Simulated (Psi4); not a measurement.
# UB2PLYP/def2-TZVP (density fitting for correlation, ints tolerance 1e-08, sweep point 4) run of PH (SMILES [PH])

Aim: the vertical electron affinity of PH at UB2PLYP/def2-TZVP (density fitting for correlation, ints tolerance 1e-08, sweep point 4), from 2 runs. 

The results are computed with Psi4 1.11.

4 further runs of the same task are left out: 4 set aside as unsound or not needed.

**Experimental background.**

The values here are for the free PH radical in the gas phase and its deuterated form PD, all taken from reference works. For the X ³Σ⁻ ground state, an equilibrium P–H bond length of 1.422 Å is tabulated [2]. Rotational analysis of the emission bands of ³¹P²H gives r₀ = 1.429 Å in the same state and 1.461 Å in the excited A ³Π state [3], so the bond lengthens by 0.032 Å on excitation. The r₀ values are effective lengths for the lowest vibrational level and include zero-point motion, which makes them longer than the equilibrium length by roughly 0.01 Å.

The rotational constants B₀, from the electronic emission spectrum, are 8.412 cm⁻¹ (X ³Σ⁻) and 8.025 cm⁻¹ (A ³Π) for ³¹P¹H, and 4.363 and 4.175 cm⁻¹ for the same two states of ³¹P²H [3]. Deuteration nearly halves B₀ because it almost doubles the reduced mass, while the drop from X to A in both isotopologues reflects the longer bond of the excited state. These constants also refer to the lowest vibrational level, and so lie slightly below the equilibrium constants.

The harmonic frequency ωₑ of the ground state is tabulated as 2380 cm⁻¹ [2], but this is an old value, and later measurements give about 2365 cm⁻¹. The electron affinity of the neutral radical is 1.03 eV [1].

Sources

[1] a printed reference work, on molecular dipole moments, polarizabilities and electron affinities
[2] a printed reference work, on ab initio calculations of small molecule properties
[3] a printed reference work, on spectroscopic constants of diatomic molecules

The runs below aren't set against these values.

**1. The structure to begin with**

The species is PH (2 atoms), meant as a triplet with charge 0. SMILES: `[PH]`. The shape is that of a PBE0-D4/def2-TZVP optimisation.

Bond lengths: P1–H2 1.428 Å.

**2. The energy at UB2PLYP/def2-TZVP (density fitting for correlation, ints tolerance 1e-08, sweep point 4)**

Contents of hp.inp:

```
memory 1.6 GB

molecule molecule1 {
  0 3
  P      0.000000     0.000000    -0.014610
  H      0.000000     0.000000     1.413680
  symmetry c1
}

set globals {
  reference            uks
  puream               true
  scf_type             direct
  dft_radial_points    99
  dft_spherical_points 590
  num_frozen_docc      5
  ints_tolerance       1e-08
  maxiter              100
}

energy('b2plyp/def2-TZVP')
```

On the command line:

```console
$ psi4 -n 1 hp.inp hp.out
```

hp.out:

```text
[...]
  Running in c1 symmetry.
[...]
  Nuclear repulsion =    5.557455530774563
[...]
  Multiplicity = 3
[...]
  Nalpha       = 9
  Nbeta        = 7
[...]
    Number of basis functions: 43
[...]
   @DF-UKS iter   1:  -341.71012316288494   -4.57647e-01   5.84900e-03 DIIS/ADIIS
[...]
   @UKS iter  10:  -341.72381328991628   -1.54187e-08   5.29281e-07 DIIS
[...]
   @S^2 Observed:                2.011830372E+00
[...]
    Orbital Energies [Eh]
    ---------------------
    Alpha Occupied:
       1A    -78.293217     2A     -6.960643     3A     -5.016873
       4A     -5.016873     5A     -5.005648     6A     -0.715994
       7A     -0.401774     8A     -0.307467     9A     -0.307467
    Alpha Virtual:
      10A      0.074688    11A      0.208955    12A      0.272689
      13A      0.272689    14A      0.304181    15A      0.310949
      16A      0.310949    17A      0.314697    18A      0.314697
      19A      0.491954    20A      0.623703    21A      1.290352
      22A      1.290352    23A      1.293013    24A      1.299674
      25A      1.299674    26A      1.308048    27A      1.308048
[...]
  @UKS Final Energy:  -341.72381328991628
   => Energetics <=
    Nuclear Repulsion Energy =              5.5574555307745630
    One-Electron Energy =                -483.3116735191373436
    Two-Electron Energy =                 147.2618500533159818
    DFT Exchange-Correlation Energy =     -11.2314453548694750
    Empirical Dispersion Energy =           0.0000000000000000
    VV10 Nonlocal Energy =                  0.0000000000000000
    Total Energy =                       -341.7238132899162792
[...]
 Multipole Moments:
 ------------------------------------------------------------------------------------
     Multipole            Electronic (a.u.)      Nuclear  (a.u.)        Total (a.u.)
 ------------------------------------------------------------------------------------
 L = 1.  Multiply by 2.5417464519 to convert [e a0] to [Debye]
 Dipole X            :         -0.0000000            0.0000000           -0.0000000
 Dipole Y            :          0.0000000            0.0000000            0.0000000
 Dipole Z            :         -1.1514337            1.3381952            0.1867615
 Magnitude           :                                                    0.1867615
[...]
```

Run time: 6.6 s. Hardware: 1 thread of Intel Xeon at 2.70GHz, shared host; peak memory 0.34 GiB.

**3. The doublet anion, same level**

Contents of hp.dat:

```
memory 1.6 GB

molecule {
  -1 2
  P      0.000000     0.000000    -0.014610
  H      0.000000     0.000000     1.413680
  units angstrom
  symmetry c1
}

set {
  reference            uks
  puream               true
  scf_type             direct
  dft_radial_points    99
  dft_spherical_points 590
  num_frozen_docc      5
  ints_tolerance       1e-08
  maxiter              100
}

e, wfn = energy("b2plyp/def2-TZVP", return_wfn=True)
```

On the command line:

```console
$ psi4 hp.dat hp.out -n 1
```

hp.out:

```text
[...]
  Running in c1 symmetry.
[...]
  Nuclear repulsion =    5.557455530774563
[...]
  Multiplicity = 2
[...]
  Nalpha       = 9
  Nbeta        = 8
[...]
    Number of basis functions: 43
[...]
   @DF-UKS iter   1:  -341.64840985106332   -3.95934e-01   9.48528e-03 ADIIS/DIIS
[...]
   @UKS iter  12:  -341.73397564724257   -5.61585e-09   2.50069e-07 DIIS
[...]
   @S^2 Observed:                7.575298032E-01
[...]
    Orbital Energies [Eh]
    ---------------------
    Alpha Occupied:
       1A    -77.975613     2A     -6.643839     3A     -4.702351
       4A     -4.692869     5A     -4.689136     6A     -0.403669
       7A     -0.120484     8A     -0.022398     9A      0.020536
    Alpha Virtual:
      10A      0.302802    11A      0.437422    12A      0.504859
      13A      0.530510    14A      0.554373    15A      0.584301
      16A      0.609253    17A      0.611815    18A      0.612365
      19A      0.745983    20A      0.887743    21A      1.565896
      22A      1.574876    23A      1.588932    24A      1.594945
      25A      1.611019    26A      1.615026    27A      1.619056
[...]
  @UKS Final Energy:  -341.73397564724257
   => Energetics <=
    Nuclear Repulsion Energy =              5.5574555307745630
    One-Electron Energy =                -488.1525244349934383
    Two-Electron Energy =                 152.1987469783219353
    DFT Exchange-Correlation Energy =     -11.3376537213456707
    Empirical Dispersion Energy =           0.0000000000000000
    VV10 Nonlocal Energy =                  0.0000000000000000
    Total Energy =                       -341.7339756472425734
[...]
 Multipole Moments:
 ------------------------------------------------------------------------------------
     Multipole            Electronic (a.u.)      Nuclear  (a.u.)        Total (a.u.)
 ------------------------------------------------------------------------------------
 L = 1.  Multiply by 2.5417464519 to convert [e a0] to [Debye]
 Dipole X            :         -0.0000000            0.0000000           -0.0000000
 Dipole Y            :          0.0000000            0.0000000            0.0000000
 Dipole Z            :         -1.2699563            1.3381952            0.0682389
 Magnitude           :                                                    0.0682389
[...]
```

Wall time 6.6 s (1 thread of Intel Xeon at 2.70GHz, shared host); peak memory 0.34 GiB.

**4. Summary of results**

Level: UB2PLYP/def2-TZVP (density fitting for correlation, ints tolerance 1e-08, sweep point 4), 5 core orbitals frozen.

| quantity | value |
| --- | --- |
| triplet PH: total energy | -341.75845 Eh |
| triplet PH: HOMO energy (SCF part's orbitals) (highest over α and β) | -8.37 eV |
| triplet PH: LUMO energy (SCF part's orbitals) (lowest over α and β) | -1.47 eV |
| triplet PH: ⟨S²⟩ | 2.012 |
| doublet anion: total energy | -341.77916 Eh |
| doublet anion: HOMO energy (SCF part's orbitals) (highest over α and β) | 0.88 eV |
| doublet anion: LUMO energy (SCF part's orbitals) (lowest over α and β) | 5.41 eV |
| doublet anion: ⟨S²⟩ | 0.758 |
| vertical electron affinity (to the doublet anion) | 0.564 eV |

What this shows: At fixed nuclei the extra electron is bound by 0.56 eV (13.0 kcal/mol). The basis has no diffuse functions, so the error can be as large as this value. The HOMO (doublet anion) lies at positive energy, 0.88 eV; only total energies tell whether the electron is bound.
